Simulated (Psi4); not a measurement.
# FI (iodine monofluoride) at 4 levels

Wanted: a comparison of 4 runs (PBE/def2-SVP, PBE0/def2-SVP, FT97/def2-SVPD, B3LYP/def2-TZVP) of FI (iodine monofluoride). 

The calculation is run with Psi4 1.11.

**Experimental background.**

Q: How long is the bond?
A: Microwave spectroscopy gives an equilibrium distance rₑ of 1.9097813 ± 0.0000038 Å, a compiled value [4] that compares directly with the minimum of a calculated potential curve. An older compiled length, 1.906 Å [5], is about 0.004 Å shorter and is best set aside.

Q: How strong is the bond?
A: Reference works give a dissociation energy of 66.2 kcal/mol [6] and an experimental bond energy of 67.0 kcal/mol [7]. The calculated well depth should lie higher than a dissociation energy from the ground vibrational level by the zero-point energy, roughly 0.9 kcal/mol. Leaving out spin-orbit coupling raises the calculated bond energy by a further 7 kcal/mol or so, mainly because the free iodine atom is then not stabilised.

Q: What is the enthalpy of formation?
A: For the gas formed from the elements, compiled values are −94.8 ± 3.8 kJ/mol at 298 K [2] and a standard value of −22.86 kcal/mol [1]; these agree within the stated uncertainty. At 0 K they are −92.9 ± 3.8 kJ/mol [2] and −22.192 ± 0.9 kcal/mol [3], which are nearly identical once converted.

Q: How much energy removes an electron?
A: The compiled first ionization energy is 10.62 eV, from experimental work of 1984 [2]. Spin-orbit splitting of the cation's ²Π ground state lowers the first threshold by roughly 0.3 eV relative to a calculation without it.

Sources

[1] a printed reference work, on standard formation enthalpies of inorganic substances
[2] a printed reference work, on gas-phase ionization energies and ion formation enthalpies
[3] a printed reference work, on enthalpies of formation of small gas molecules
[4] a printed reference work, on nuclear moments and diatomic microwave bond lengths
[5] a printed reference work, on bond force constants and lengths of diatomic molecules
[6] a printed reference work, on thermodynamic properties of gaseous interhalogen compounds
[7] a printed reference work, on polar covalence and bond energies of gaseous halides

The runs below aren't set against these values.

## 1. The molecule

FI: 2 atoms, total charge 0, spin state singlet. SMILES: `FI`. The bond length is the measured one.

Bond lengths: F1–I2 1.910 Å.

## 2. A single-point energy at PBE/def2-SVP (core potential) (run 1)

The input, fi_ase.py:

```python
import numpy as np
from ase.calculators.psi4 import Psi4
from ase import Atoms

atoms = Atoms(['F', 'I'], positions=[
    [0.000000, 0.000000, 0.000000],
    [0.000000, 0.000000, 1.909759],
])
calc = Psi4(atoms=atoms, method='pbe', basis='def2-SVP', memory='1600MB', num_threads=1, charge=0, multiplicity=1, label='fi')
calc.psi4.set_options({'puream': True, 'e_convergence': 1e-09, 'd_convergence': 1e-08, 'scf_type': 'pk', 'dft_radial_points': 99, 'dft_spherical_points': 590})
atoms.calc = calc

print(f'energy: {atoms.get_potential_energy():.6f} eV')
```

Command:

```console
$ python fi_ase.py
```

fi.dat:

```text
=> Loading Basis Set <=

    Name: DEF2-SVP
    Role: ORBITAL
    Keyword: BASIS

    !!!  WARNING: ECP capability is in beta. Please check occupations closely.  !!!

         ---------------------------------------------------------
                                   SCF
                              RKS Reference
                        1 Threads,   1525 MiB Core
         ---------------------------------------------------------

  ==> Geometry <==

    Molecular point group: c1
    Full point group: C_inf_v

    Geometry (in Angstrom), charge = 0, multiplicity = 1:

[... 139 lines left out ...]
   @RKS iter SAD:  -394.59320058583080   -3.94593e+02   0.00000e+00
[... 3 lines left out ...]
   @RKS iter   4:  -397.30669140692777   -2.22334e-02   1.35310e-03 ADIIS/DIIS
[... 3 lines left out ...]
   @RKS iter   8:  -397.30799984145909   -2.08956e-10   1.16718e-07 DIIS
[... 29 lines left out ...]
    Final Occupation by Irrep:
[... 11 lines left out ...]
    Two-Electron Energy =                 354.0309577758102364
[... 3 lines left out ...]
    Total Energy =                       -397.3079998414663123
[... 1 line left out ...]
Computation Completed

Properties will be evaluated at   0.000000,   0.000000,   0.000000 [a0]

Properties computed using the SCF density matrix

 Multipole Moments:

 ------------------------------------------------------------------------------------
     Multipole            Electronic (a.u.)      Nuclear  (a.u.)        Total (a.u.)
 ------------------------------------------------------------------------------------

 L = 1.  Multiply by 2.5417464519 to convert [e a0] to [Debye]
 Dipole X            :         -0.0000000            0.0000000           -0.0000000
 Dipole Y            :          0.0000000            0.0000000            0.0000000
 Dipole Z            :         17.2615718          -16.5027648            0.7588070
 Magnitude           :                                                    0.7588070

 ------------------------------------------------------------------------------------

	total time  =          2 seconds =       0.03 minutes
```

Standard output:

```text
energy: -10811.301354 eV
```

It took 2.7 s on 1 thread of Intel Xeon 6975P-C (Granite Rapids), shared host; peak memory 0.33 GiB.

## 3. The energy at PBE0/def2-SVP (core potential) (run 2)

The input, input.json:

```json
{
 "schema_name": "qcschema_input",
 "schema_version": 1,
 "molecule": {
  "schema_name": "qcschema_molecule",
  "schema_version": 2,
  "symbols": ["F", "I"],
  "geometry": [0.0, 0.0, 0.0, 0.0, 0.0, 3.60892147],
  "molecular_charge": 0,
  "molecular_multiplicity": 1,
  "fix_symmetry": "c1",
  "fix_com": true,
  "fix_orientation": true
 },
 "driver": "energy",
 "model": {
  "method": "pbe0",
  "basis": "def2-SVP"
 },
 "keywords": {
  "reference": "rks",
  "puream": true,
  "e_convergence": 1e-09,
  "d_convergence": 1e-08,
  "scf_type": "pk",
  "dft_radial_points": 99,
  "dft_spherical_points": 590
 }
}
```

Command:

```console
$ psi4 --qcschema input.json -n 1 --memory 1600MB
```

stdout:

```text
Psi4 1.11 release

   => Loading Basis Set <=

    Name: DEF2-SVP
    Role: ORBITAL
    Keyword: BASIS

    !!!  WARNING: ECP capability is in beta. Please check occupations closely.  !!!

         ---------------------------------------------------------
                                   SCF
                              RKS Reference
                        1 Threads,   1525 MiB Core
         ---------------------------------------------------------

  ==> Geometry <==

    Molecular point group: c1
    Full point group: C_inf_v

    Geometry (in Bohr), charge = 0, multiplicity = 1:

[... 142 lines left out ...]
   @RKS iter SAD:  -394.36568925570162   -3.94366e+02   0.00000e+00
[... 3 lines left out ...]
   @RKS iter   4:  -397.32773455836110   -1.93269e-04   7.44147e-04 DIIS/ADIIS
[... 3 lines left out ...]
   @RKS iter   8:  -397.32805763446470   -5.03400e-09   1.32100e-07 DIIS
[... 29 lines left out ...]
    Final Occupation by Irrep:
[... 11 lines left out ...]
    Two-Electron Energy =                 346.2470047178438222
[... 3 lines left out ...]
    Total Energy =                       -397.3280576344944279
[... 1 line left out ...]
Computation Completed

Properties will be evaluated at   0.000000,   0.000000,   0.000000 [a0]

Properties computed using the SCF density matrix

 Multipole Moments:

 ------------------------------------------------------------------------------------
     Multipole            Electronic (a.u.)      Nuclear  (a.u.)        Total (a.u.)
 ------------------------------------------------------------------------------------

 L = 1.  Multiply by 2.5417464519 to convert [e a0] to [Debye]
 Dipole X            :         -0.0000000            0.0000000           -0.0000000
 Dipole Y            :         -0.0000000            0.0000000           -0.0000000
 Dipole Z            :        -89.3766260           90.2230367            0.8464108
 Magnitude           :                                                    0.8464108

 ------------------------------------------------------------------------------------

	total time  =          2 seconds =       0.03 minutes

    Psi4 run time: 0:00:02.03
```

The result, in JSON:

```text
{
 "driver": "energy",
 "model": {
  "method": "pbe0",
  "basis": "def2-SVP"
 },
 "success": true,
 "return_result": -397.3280576344944,
 "properties": {
  "calcinfo_nbasis": 40,
  "calcinfo_nmo": 40,
  "calcinfo_nalpha": 17,
  "calcinfo_nbeta": 17,
  "calcinfo_natom": 2,
  "nuclear_repulsion_energy": 62.345496257085365,
  "return_energy": -397.3280576344944,
  "scf_one_electron_energy": -781.1135389130538,
  "scf_two_electron_energy": 346.2470047178438,
  "scf_xc_energy": -24.807019696369807,
  "scf_dipole_moment": [-6.444181262423904e-09, -5.598544947342337e-09, 0.8464107620244903],
  "scf_total_energy": -397.3280576344944,
  "scf_iterations": 10
 }
}
```

It took 2.9 s on 1 thread of Intel Xeon 6975P-C (Granite Rapids), shared host; peak memory 0.31 GiB.

Run 3 isn't shown in full; the table further down has it.

## 4. A single-point energy at B3LYP/def2-TZVP (core potential) (run 4)

The input, input.inp:

```
memory 1.6 GB

molecule molecule1 {
  0 1
  F
  I 1 1.909759
  units angstrom
  symmetry c1
  no_reorient
  no_com
}

set puream true
set e_convergence 1e-09
set d_convergence 1e-08
set scf_type pk
set dft_radial_points 99
set dft_spherical_points 590

E, wfn = energy("b3lyp/def2-TZVP", return_wfn=True)
```

Command:

```console
$ psi4 input.inp input.out -n 1
```

input.out:

```text
Psi4 1.11 release

   => Loading Basis Set <=

    Name: DEF2-TZVP
    Role: ORBITAL
    Keyword: BASIS

    !!!  WARNING: ECP capability is in beta. Please check occupations closely.  !!!

         ---------------------------------------------------------
                                   SCF
                              RKS Reference
                        1 Threads,   1525 MiB Core
         ---------------------------------------------------------

  ==> Geometry <==

    Molecular point group: c1
    Full point group: C_inf_v

    Geometry (in Angstrom), charge = 0, multiplicity = 1:

[... 144 lines left out ...]
   @RKS iter SAD:  -395.19380659266551   -3.95194e+02   0.00000e+00
[... 3 lines left out ...]
   @RKS iter   4:  -397.65527541116569   -1.63215e-04   3.45398e-04 ADIIS/DIIS
[... 3 lines left out ...]
   @RKS iter   8:  -397.65548715067314   -5.43457e-09   2.20842e-07 DIIS
[... 30 lines left out ...]
    Final Occupation by Irrep:
[... 11 lines left out ...]
    Two-Electron Energy =                 347.6650653138049734
[... 3 lines left out ...]
    Total Energy =                       -397.6554871508212727
[... 1 line left out ...]
Computation Completed

Properties will be evaluated at   0.000000,   0.000000,   0.000000 [a0]

Properties computed using the SCF density matrix

 Multipole Moments:

 ------------------------------------------------------------------------------------
     Multipole            Electronic (a.u.)      Nuclear  (a.u.)        Total (a.u.)
 ------------------------------------------------------------------------------------

 L = 1.  Multiply by 2.5417464519 to convert [e a0] to [Debye]
 Dipole X            :         -0.0000001            0.0000000           -0.0000001
 Dipole Y            :         -0.0000000            0.0000000           -0.0000000
 Dipole Z            :         17.2791999          -16.5027648            0.7764351
 Magnitude           :                                                    0.7764351

 ------------------------------------------------------------------------------------

	total time  =          4 seconds =       0.07 minutes

    Psi4 run time: 0:00:03.51
```

It took 4.5 s on 1 thread of Intel Xeon 6975P-C (Granite Rapids), shared host; peak memory 0.51 GiB.

## 5. Overview of the runs

```
run                             level  symmetry  SCF convergence threshold  density convergence threshold  energy (Eh)  dipole moment (D)  HOMO energy (eV)  LUMO energy (eV)  wall time
  1     PBE/def2-SVP (core potential)        c1                      1e-09                          1e-08  -397.308000               1.93             -6.53             -4.19      2.7 s
  2    PBE0/def2-SVP (core potential)        c1                      1e-09                          1e-08  -397.328058               2.15             -7.93             -3.28      2.9 s
  3   FT97/def2-SVPD (core potential)      auto                          –                              –  -397.422941               1.70             -6.66             -4.48      2.5 s
  4  B3LYP/def2-TZVP (core potential)        c1                      1e-09                          1e-08  -397.655487               1.97             -7.83             -3.77      4.5 s
```

## 6. Results

| quantity | value |
| --- | --- |
| run 4: total energy | -397.65549 Eh |
| run 4: dipole moment | 1.97 D |
| run 4: HOMO energy | -7.83 eV |
| run 4: LUMO energy | -3.77 eV |
| run 4: HOMO–LUMO gap | 4.06 eV |

What this shows: The dipole moment runs from 1.70 D (FT97/def2-SVPD) to 2.15 D (PBE0/def2-SVP). Basis or surroundings differ between these two runs. The HOMO–LUMO gap runs from 2.18 eV (FT97/def2-SVPD) to 4.65 eV (PBE0/def2-SVP). Totals of different functionals can't be ranked against each other. All runs together took 13 s, the longest 4.5 s.
